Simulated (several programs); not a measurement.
Many methods on one cell: SnO₂ (rutile)

Measured values to be reproduced:
- volume: 11.92 Å³ an atom (from the lattice constants; tetragonal a; a printed reference work on crystal structure types of inorganic solids)

SnO₂ built on the rutile prototype, relaxed with r2SCAN in the unnamed code, was computed with several methods. Space group P4_2/mnm (No. 136), tetragonal; conventional cell a = 4.761 Å, c = 3.200 Å, 12.09 Å³ an atom. Sn has 6 O at 2.06–2.07 Å; O has 3 Sn at 2.06–2.07 Å. Calculated for a static, non-magnetic cell.

```cif
data_structure
_symmetry_space_group_name_H-M 'P 1'
_symmetry_Int_Tables_number 1
_cell_length_a 4.7606
_cell_length_b 4.7606
_cell_length_c 3.2001
_cell_angle_alpha 90.000
_cell_angle_beta 90.000
_cell_angle_gamma 90.000
_cell_volume 72.52
loop_
_atom_site_label
_atom_site_type_symbol
_atom_site_fract_x
_atom_site_fract_y
_atom_site_fract_z
_atom_site_occupancy
Sn1 Sn 0.00000 0.00000 0.00000 1
Sn2 Sn 0.50000 0.50000 0.50000 1
O1 O 0.30588 0.30588 0.00000 1
O2 O 0.19412 0.80588 0.50000 1
O3 O 0.80588 0.19412 0.50000 1
O4 O 0.69412 0.69412 0.00000 1
```

Gaps and times are for a single point on this cell; volume and bulk modulus come from each method's own relaxation or energy curve at fixed shape, which is too stiff where a cell has free coordinates or axes. Times are rough, from shared hosts (Arm Neoverse V1; Intel Xeon 6975P-C; NVIDIA H100 80GB HBM3), and each method has its own mesh and cell size. A dagger marks a closed or tiny gap in a crystal that DFT finds insulating: a failure of the method or a wrong SCF state. A double dagger marks a value from a curve with shape and coordinates held. PM6 (MOPAC), PM7 (MOPAC), GFN1-xTB (tblite) treat a cluster of cells at its zone centre, which samples few k points: where these miss a band edge, the gap comes out too large for that reason alone. Gaps from k meshes are read at a limited set of points (mesh, symmetry points, PBE's band edges), so each method's own least gap may be somewhat smaller. xTB and the PM methods were fitted mostly to molecules, and can miss a solid's gap by electronvolts. Minimal bases can be far off for gaps. Times of the plane-wave ladder aren't listed, since it ran on unlike processors and cards. GLLB-SC's gap includes the derivative discontinuity. d marks a direct gap, i an indirect one (no mark: not told apart), a dash a value that wasn't computed or didn't pass its checks.

```csv
method,kind,gap (eV),own volume (Å³/atom),bulk modulus (GPa),atoms computed,processor time
PBEsol,semilocal,–,12.18,–,6,–
light PBE (260 eV and a coarse mesh),light plane-wave,0.87 d,–,–,6,0.71 s
GFN1-xTB (tblite),tight binding,0.00†,11.07‡,132‡,cluster,–
PM7 (MOPAC),semi-empirical,9.25,11.43‡,261‡,cluster,–
PM6 (MOPAC),semi-empirical,6.80,–,–,cluster,–
PBE,semilocal,1.10 d,12.58,182‡,6,–
r2SCAN,semilocal,1.77 d,12.09,216‡,6,–
LDA,semilocal,0.95 d,11.86,–,6,–
PBE/SZV (CP2K),small basis,0.25 d,–,–,6,–
GLLB-SC (GPAW),model potential,2.88,–,–,6,–
PBE/DZVP (CP2K),small basis,0.90 d,–,–,6,–
PBE0,hybrid,3.56 d,–,–,6,–
PBE+SOC,semilocal,1.10 d,–,–,6,–
HSE06,hybrid,2.84 d,–,–,6,–
Hartree-Fock,exact exchange,12.04 i,–,–,6,–
DDH-PBE0,hybrid,3.25 d,–,–,6,–
```

Against HSE06 (2.84 eV) and with closed or daggered gaps left aside, the nearest gap at the points sampled is that of GLLB-SC (GPAW) (+0.04 eV) and the farthest that of Hartree-Fock (+9.20 eV). HSE06 is only a yardstick of convenience, and nearness to it can be luck.

Volumes against r2SCAN's: PBEsol +0.7 %, PBE +4.1 %, LDA -1.9 %.

Runs without a result: GFN2-xTB (tblite) (single point).

Comparison with experiment:
- Volume, measured 11.92 Å³ an atom: PBEsol +2.2 %, PBE +5.5 %, r2SCAN +1.4 %, LDA -0.5 %.
The calculations are for a static lattice; samples hold vibrations, temperature and, in optical gaps, excitons. A measured value is shown where most reports agree with it, and only for the quantities listed.

Only the rows marked +SOC include spin-orbit coupling.
